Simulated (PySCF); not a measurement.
# AlCl3 (SMILES Cl[Al](Cl)Cl): levels of theory compared

Aim: a comparison of 5 runs (HF/3-21G, B3LYP/6-31G*, PBE0/6-31G**, PBE0/def2-SVP, MP2/def2-TZVP) of AlCl3. The job is set up through a Python script.

The calculation is run with PySCF 2.14.0.

**Experimental background.**

The AlCl₃ monomer is a planar molecule of D₃h symmetry, in which three equivalent polar Al–Cl bonds surround an aluminium atom that is short of an electron pair and therefore readily forms the chlorine-bridged dimer Al₂Cl₆.

For the length of these bonds, one reference work gives 2.063 Å from gas electron diffraction [5] and another gives 206.8 pm (2.068 Å) [4], a difference of 0.005 Å. The electron-diffraction distance is averaged over thermal vibration and so exceeds the equilibrium distance of a static calculation, by roughly 0.01 Å.

The valence orbitals appear in the gas-phase photoelectron spectrum, for which a reference work lists six bands. The first four, at 12.01, 12.47, 12.73 and 13.33 eV, are assigned to chlorine π orbitals, and the last two, at 14.04 and 15.97 eV, to σ-bonding orbitals [3]. This count matches the symmetry: in D₃h the six chlorine π orbitals form four levels, two of them doubly degenerate, and the three σ-bonding orbitals form two levels, one of them doubly degenerate. The π bands span 1.32 eV, and the two σ bands lie 1.93 eV apart.

The enthalpy of formation of the gaseous monomer from the elements is given in compilations as −584.50 kJ/mol [1] and −583.2 kJ/mol [2], which differ by 1.3 kJ/mol. Both refer to one mole of AlCl₃ units as separate molecules, so the energy released on dimerisation is not included.

Sources

[1] a printed reference work, on thermochemical data of aluminium and boron compounds
[2] a printed reference work, on standard thermodynamic data of inorganic compounds
[3] a printed reference work, on photoelectron spectra of gaseous metal halides and oxides
[4] a printed reference work, on bond lengths and angles of period 3 molecules
[5] a printed reference work, on gas-phase structures of small inorganic molecules

The runs below aren't set against these values.

### Step 1. Starting point

AlCl3: 4 atoms, total charge 0, spin state singlet. SMILES: `Cl[Al](Cl)Cl`. Geometry: relaxed at PBE0-D4/def2-TZVP.

Bond lengths: Cl1–Al2 2.069 Å, Al2–Cl3 2.069 Å, Al2–Cl4 2.069 Å. Angles: Cl1–Al2–Cl3 120.0°, Cl1–Al2–Cl4 120.0°, Cl3–Al2–Cl4 120.0°.

### Step 2. Energy and forces at HF/3-21G (run 1)

job.py reads:

```python
import pyscf.grad
from pyscf import gto

mol = gto.M(
    atom='''
Cl  -1.135050  -0.108440   1.726210
Al   0.000010   0.000000  -0.000020
Cl   1.741960  -1.104030  -0.163630
Cl  -0.606920   1.212480  -1.562570
''',
    verbose=3,
    max_memory=1860,
    charge=0,
    basis='3-21g',
)

mf = mol.RHF()
mf.conv_tol = 1e-10
mf.kernel()
if not mf.converged:
    mf = mf.newton().run(mf.mo_coeff, mf.mo_occ)

energy = mf.e_tot
print(f'total energy: {energy:.8f} hartree')
grad = mf.Gradients().kernel()
mf.analyze()
```

The run is started by

```bash
$ OMP_NUM_THREADS=1 python job.py
```

What it wrote:

```text
converged SCF energy = -1612.68714974196
total energy: -1612.68714974 hartree
--------------- RHF gradients ---------------
         x                y                z
0 Cl     0.0201677627     0.0019269716    -0.0306717984
1 Al    -0.0000029149     0.0000000310     0.0000036051
2 Cl    -0.0309452363     0.0196119662     0.0029083504
3 Cl     0.0107803885    -0.0215389688     0.0277598429
----------------------------------------------
**** MO energy ****
MO #1   energy= -104.133629474059  occ= 2
MO #2   energy= -104.133627516439  occ= 2
MO #3   energy= -104.133567320365  occ= 2
MO #4   energy= -58.2250752914235  occ= 2
MO #5   energy= -10.5285779254543  occ= 2
MO #6   energy= -10.5285762322161  occ= 2
MO #7   energy= -10.5283741236326  occ= 2
MO #8   energy= -7.99154175487769  occ= 2
MO #9   energy= -7.99154015081946  occ= 2
MO #10  energy= -7.99136942295288  occ= 2
MO #11  energy= -7.98808674068876  occ= 2
MO #12  energy= -7.9878197805272   occ= 2
MO #13  energy= -7.98781811901239  occ= 2
MO #14  energy= -7.98769275587471  occ= 2
MO #15  energy= -7.9876910890699   occ= 2
MO #16  energy= -7.98766293740282  occ= 2
MO #17  energy= -5.03172483764281  occ= 2
MO #18  energy= -3.33645111912525  occ= 2
MO #19  energy= -3.33645111279925  occ= 2
MO #20  energy= -3.33403498510143  occ= 2
MO #21  energy= -1.14863819639707  occ= 2
MO #22  energy= -1.12322474417619  occ= 2
MO #23  energy= -1.12322294619623  occ= 2
MO #24  energy= -0.63653483997691  occ= 2
MO #25  energy= -0.561486385661458 occ= 2
MO #26  energy= -0.561483495369286 occ= 2
MO #27  energy= -0.532283546815702 occ= 2
MO #28  energy= -0.500277739767462 occ= 2
MO #29  energy= -0.50027623647235  occ= 2
MO #30  energy= -0.498761133814286 occ= 2
MO #31  energy= -0.498759346357323 occ= 2
MO #32  energy= -0.48451309970321  occ= 2
MO #33  energy= 0.0356418675237236 occ= 0
MO #34  energy= 0.0397002440570371 occ= 0
MO #35  energy= 0.162989193169506  occ= 0
MO #36  energy= 0.16299771711731   occ= 0
MO #37  energy= 0.254138429963876  occ= 0
MO #38  energy= 0.277645579186515  occ= 0
MO #39  energy= 0.352777031958336  occ= 0
MO #40  energy= 0.35278147261428   occ= 0
MO #41  energy= 0.727293966954294  occ= 0
MO #42  energy= 0.727296103347759  occ= 0
MO #43  energy= 0.757695685332165  occ= 0
MO #44  energy= 0.774370490710908  occ= 0
MO #45  energy= 0.7743759191149    occ= 0
MO #46  energy= 0.858493439245917  occ= 0
MO #47  energy= 0.879286282505912  occ= 0
MO #48  energy= 0.879298126021928  occ= 0
MO #49  energy= 0.886579875306632  occ= 0
MO #50  energy= 0.910703457324462  occ= 0
MO #51  energy= 1.00253277392693   occ= 0
MO #52  energy= 1.00253305951736   occ= 0
 ** Mulliken atomic charges  **
charge of    0Cl =     -0.29717
charge of    1Al =      0.89151
charge of    2Cl =     -0.29717
charge of    3Cl =     -0.29717
Dipole moment(X, Y, Z, Debye):  0.00010, -0.00002, -0.00017
```

Run time: 4.5 s. Hardware: 1 thread of Intel Xeon at 2.50GHz (Skylake/Cascade Lake), shared host; peak memory 0.13 GiB.

### Step 3. Energy and forces at B3LYP/6-31G(d) (spherical functions) (run 2)

input.py reads:

```python
from pyscf import gto, dft

mol = gto.Mole()
mol.atom = 'Cl -1.135050 -0.108440 1.726210; Al 0.000010 0.000000 -0.000020; Cl 1.741960 -1.104030 -0.163630; Cl -0.606920 1.212480 -1.562570'
mol.basis = '6-31g*'
mol.max_memory = 1860
mol.verbose = 4
mol.build()

ks = dft.RKS(mol)
ks.xc = 'b3lyp'
ks.conv_tol = 1e-10
ks.grids.level = 5
ks.kernel()
if not ks.converged:
    ks = ks.newton().run(ks.mo_coeff, ks.mo_occ)

energy = ks.e_tot
print(f'total energy: {energy:.8f} hartree')
grad = ks.nuc_grad_method().kernel()
ks.analyze()
```

The run is started by

```bash
$ OMP_NUM_THREADS=1 python input.py
```

What it wrote:

```text
PySCF version 2.14.0

[... 91 lines left out ...]
MO #2   energy= -101.537859582921  occ= 2
[... 9 lines left out ...]
MO #12  energy= -7.22749597240828  occ= 2
[... 9 lines left out ...]
MO #22  energy= -0.832996610539136 occ= 2
[... 9 lines left out ...]
MO #32  energy= -0.33302321364083  occ= 2
[... 9 lines left out ...]
MO #42  energy= 0.327672551160499  occ= 0
[... 9 lines left out ...]
MO #52  energy= 0.545822987036311  occ= 0
[... 9 lines left out ...]
MO #62  energy= 0.850055948143223  occ= 0
[... 9 lines left out ...]
MO #72  energy= 1.29390153340326   occ= 0
[... 79 lines left out ...]
Dipole moment(X, Y, Z, Debye):  0.00005, -0.00001, -0.00010
```

Run time: 34 s. Hardware: 1 thread of Intel Xeon at 2.50GHz (Skylake/Cascade Lake), shared host; peak memory 0.71 GiB.

Runs 3 to 4 aren't shown in full; the table further down has their settings and results.

### Step 4. Energy and forces at MP2/def2-TZVP (run 5)

calc.py reads:

```python
import pyscf.grad
from pyscf import gto, scf, mp

molecule = gto.M(
    atom=[
    ('Cl', (-1.135050, -0.108440, 1.726210)),
    ('Al', (0.000010, 0.000000, -0.000020)),
    ('Cl', (1.741960, -1.104030, -0.163630)),
    ('Cl', (-0.606920, 1.212480, -1.562570)),
],
    verbose=4,
    max_memory=1860,
    basis='def2-tzvp',
    spin=0,
)

mf = scf.RHF(molecule)
mf.conv_tol = 1e-10
mf.kernel()
if not mf.converged:
    mf = mf.newton().run(mf.mo_coeff, mf.mo_occ)

pt = mp.MP2(mf, frozen=20).run()
energy = pt.e_tot
print('E = %.10f Eh' % energy)
grad = pt.Gradients().kernel()
dip = mf.dip_moment()
pop, q = mf.mulliken_pop()
```

The run is started by

```bash
$ OMP_NUM_THREADS=1 python calc.py
```

What it wrote:

```text
PySCF version 2.14.0

[... 58 lines left out ...]
converged SCF energy = -1620.69312343501
[... 16 lines left out ...]
Dipole moment(X, Y, Z, Debye):  0.00006, -0.00002, -0.00011
[... 153 lines left out ...]
charge of    3Cl =     -0.27440
```

It took 2.6 min on 1 thread of Intel Xeon at 2.50GHz (Skylake/Cascade Lake), shared host; peak memory 2 GiB.

### Step 5. The series

```
run                               level  integration grid  frozen core orbitals   energy (Eh)  dipole moment (D) of the reference  HOMO energy (eV)  LUMO energy (eV)  wall time
  1                            HF/3-21G                 –                     –  -1612.687150                                0.00            -13.18              0.97      4.5 s
  2  B3LYP/6-31G* (spherical functions)                 5                     –  -1623.221704                                0.00             -9.06             -1.64       34 s
  3  PBE0/6-31G** (spherical functions)                 5                     –  -1622.598186                                0.00             -9.41             -1.43       42 s
  4                       PBE0/def2-SVP                 5                     –  -1622.166247                                0.00             -9.25             -1.08       26 s
  5                       MP2/def2-TZVP                 –                    20  -1621.309212                                0.00            -12.69              1.81    2.6 min
```

### Step 6. What came out

| quantity | value |
| --- | --- |
| run 5: total energy | -1621.30921 Eh |
| run 5: dipole moment (Hartree–Fock density) | 0.00 D |
| run 5: HOMO energy (Hartree–Fock orbitals) | -12.69 eV |
| run 5: LUMO energy (Hartree–Fock orbitals) | 1.81 eV |
| run 5: HOMO–LUMO gap (Hartree–Fock orbitals) | 14.50 eV |
| run 5: correlation energy (20 core orbitals frozen) | -616.1 mEh |
| run 5: largest force on an atom | 0.098 eV/Å |

**Reading.** Over runs 1, 2, 3, 4 the HOMO–LUMO gap runs from 7.42 eV (B3LYP/6-31G*) to 14.15 eV (HF/3-21G). The two ends differ in method and basis. Totals of different functionals can't be ranked against each other. All runs together took 4.4 min, the longest 2.6 min.
